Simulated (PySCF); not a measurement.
**NEVPT2(7,5)/6-31G(d) (spherical functions) run of HS (SMILES [SH])**

What is the vertical doublet–quartet gap of HS at NEVPT2(7,5)/6-31G* (spherical functions)? Input form: a Python script.

The calculation is run with PySCF 2.14.0.

11 further runs of the same task are left out: 11 set aside as unsound or not needed.

**Experimental background.**

HS is a diatomic radical with a single S–H σ bond and an unpaired electron in a π orbital that is essentially a sulfur 3p lone-pair orbital. All values here are taken from reference works.

The ground-state bond length is 1.341 Å [9], in line with the usual equilibrium distance. The harmonic frequency of the same state is 2697.0 cm⁻¹ [9]; this is an older value, and later measurements run from about the same figure to some 15 cm⁻¹ above it. The bond dissociation energy D₀ is given as 3.53 eV [8], which is low against the usual value of about 3.6 eV. As a D₀, it is smaller than the well depth of a calculated potential curve by the zero-point energy, about 0.17 eV.

The bond is only weakly polar, with a dipole moment of 0.758 D [7].

Removing an electron from the π shell takes 10.4219 ± 0.0004 eV [4]. Adding one fills that shell and gives closed-shell HS⁻; the electron affinity is listed as 2.319 ± 0.01 eV [5] and as 2.314 eV [6], a difference that lies within the uncertainty of the first.

For the gas-phase enthalpy of formation, the values are 143.0 ± 0.8 kJ/mol at 298 K [3], 138.5 ± 8 kJ/mol at 298 K [2] and 145 ± 20 kJ/mol [1]. They span 6.5 kJ/mol and agree within their uncertainties, the first being much the most tightly bounded.

Sources

[1] a printed reference work, on thermochemical and electrochemical data tables
[2] a printed reference work, on heats of formation of free radicals
[3] a printed reference work, on enthalpies of formation of free radicals
[4] a printed reference work, on ionisation energies of gas-phase atoms and small molecules
[5] a printed reference work, on electron affinities from negative-ion charge transfer reactions
[6] a printed reference work, on electron affinities and ionization of atoms and molecules
[7] a printed reference work, on electric dipole moments of small molecules
[8] a printed reference work, on spectroscopic constants of diatomic molecules
[9] a printed reference work, on ab initio calculations of small molecule properties

The runs below aren't set against these values.

### 1 The structure to begin with

HS: 2 atoms, total charge 0, spin state doublet. SMILES: `[SH]`. Geometry: relaxed at GFN2-xTB.

Bond lengths: S1–H2 1.330 Å.

### 2 A single-point energy at NEVPT2(7,5)/6-31G(d) (spherical functions)

The input, run.py:

```python
import numpy
from pyscf import gto, scf, mp, mcscf, mrpt

system = gto.Mole()
system.atom = [
    ('S', (0.568010, -0.185670, 0.292090)),
    ('H', (-0.568010, 0.185670, -0.292090)),
]
system.basis = '6-31g*'
system.verbose = 3
system.spin = 1
system.max_memory = 1860
system.build()

mf = system.ROHF()
mf.conv_tol = 1e-10
mf.kernel()
if not mf.converged:
    mf = mf.newton().run(mf.mo_coeff, mf.mo_occ)

pt = mp.MP2(scf.addons.convert_to_uhf(mf)).run()
noons, natorbs = mcscf.addons.make_natural_orbitals(pt)
print('natural occupations', numpy.round(noons[:40], 4))
cas = mcscf.CASSCF(mf, 5, 7)
cas.fix_spin_(ss=0.75)
cas.natorb = True
cas.kernel(natorbs)
e_pt2 = mrpt.NEVPT(cas).kernel()
energy = cas.e_tot + e_pt2
print('Final energy', energy)
```

Launch:

```sh
OMP_NUM_THREADS=1 python run.py
```

Log:

```text
converged SCF energy = -398.059101378517
E(UMP2) = -398.163375687945  E_corr = -0.104274309427767
E(SCS-UMP2) = -398.164731410268  E_corr = -0.105630031750364
natural occupations [2.0000e+00 1.9999e+00 1.9998e+00 1.9998e+00 1.9998e+00 1.9833e+00
 1.9747e+00 1.9720e+00 9.9460e-01 1.9400e-02 9.3000e-03 7.8000e-03
 7.7000e-03 7.6000e-03 6.4000e-03 6.3000e-03 5.0000e-03 4.2000e-03
 1.8000e-03 4.0000e-04]
CASSCF energy = -398.077950932438
CASCI E = -398.077950932438  E(CI) = -12.9449685269896  S^2 = 0.7500000
Sr    (-1)',   E = -0.03102546539441
Si    (+1)',   E = -0.00003377462345
Sijrs (0)  ,   E = -0.00128927187034
Sijr  (+1) ,   E = -0.00091251448522
Srsi  (-1) ,   E = -0.00279730168485
Srs   (-2) ,   E = -0.04860350734354
Sij   (+2) ,   E = -0.00014497162716
Sir   (0)' ,   E = -0.00091185548766
Nevpt2 Energy = -0.085718662516627
Final energy -398.16366959495423
```

Run time: 1.1 s. Hardware: 1 thread of Arm Neoverse V1, shared host; peak memory 0.12 GiB.

### 3 The quartet at the same level

The input, input.xyz:

```xyz
2
HS
S      0.568010    -0.185670     0.292090
H     -0.568010     0.185670    -0.292090
```

The input, input.py:

```python
import numpy
from pyscf import gto, scf, mp, mcscf, mrpt

molecule = gto.M(
    atom='input.xyz',
    basis='6-31g*',
    verbose=3,
    max_memory=1860,
    spin=3,
)

calc0 = scf.ROHF(molecule)
calc0.conv_tol = 1e-10
calc0.kernel()
if not calc0.converged:
    calc0 = calc0.newton().run(calc0.mo_coeff, calc0.mo_occ)

pt = mp.MP2(scf.addons.convert_to_uhf(calc0)).run()
noons, natorbs = mcscf.addons.make_natural_orbitals(pt)
print('natural occupations', numpy.round(noons[:40], 4))
cas = mcscf.CASSCF(calc0, 5, 7)
cas.fix_spin_(ss=3.75)
cas.natorb = True
cas.kernel(natorbs)
e_pt2 = mrpt.NEVPT(cas).kernel()
etot = cas.e_tot + e_pt2
print(f'total energy: {etot:.8f} hartree')
```

Launch:

```sh
OMP_NUM_THREADS=1 python input.py
```

Log:

```text
converged SCF energy = -397.854030945047
E(UMP2) = -397.94233002712  E_corr = -0.0882990820727652
E(SCS-UMP2) = -397.941521364792  E_corr = -0.0874904197446214
natural occupations [2.     1.9999 1.9998 1.9998 1.9998 1.9828 1.9771 0.9966 0.9956 0.9956
 0.0081 0.0067 0.0067 0.0063 0.0059 0.0059 0.0037 0.0037 0.0037 0.0024]

WARN: Active orbitals [0 1] (occs = [2. 2.]) are canonicalized with core orbitals

CASSCF energy = -397.854030944947
CASCI E = -397.854030944947  E(CI) = -13.1294733843260  S^2 = 3.7500000

WARN: Active orbitals [0 1] (occs = [2. 2.]) are canonicalized with core orbitals

Sr    (-1)',   E = -0.03556084795031
Si    (+1)',   E = -0.00002670721621
Sijrs (0)  ,   E = -0.00133594736390
Sijr  (+1) ,   E = -0.00092747630911
Srsi  (-1) ,   E = -0.00276275548254
Srs   (-2) ,   E = -0.04359155065405
Sij   (+2) ,   E = -0.00009259003296
Sir   (0)' ,   E = -0.00096142074940
Nevpt2 Energy = -0.085259295758485
total energy: -397.93929024 hartree
```

Wall time 0.92 s (1 thread of Arm Neoverse V1, shared host); peak memory 0.12 GiB.

### 4 Outcome

At NEVPT2(7,5)/6-31G* (spherical functions):

| quantity | value |
| --- | --- |
| doublet: total energy | -398.16367 Eh |
| doublet: dipole moment (Hartree–Fock density) | 1.08 D |
| quartet: total energy | -397.93929 Eh |
| quartet: dipole moment (Hartree–Fock density) | 0.62 D |
| vertical energy of the quartet above the doublet | 6.106 eV |

In words: At this shape the quartet lies 6.11 eV (589 kJ/mol) above the doublet.
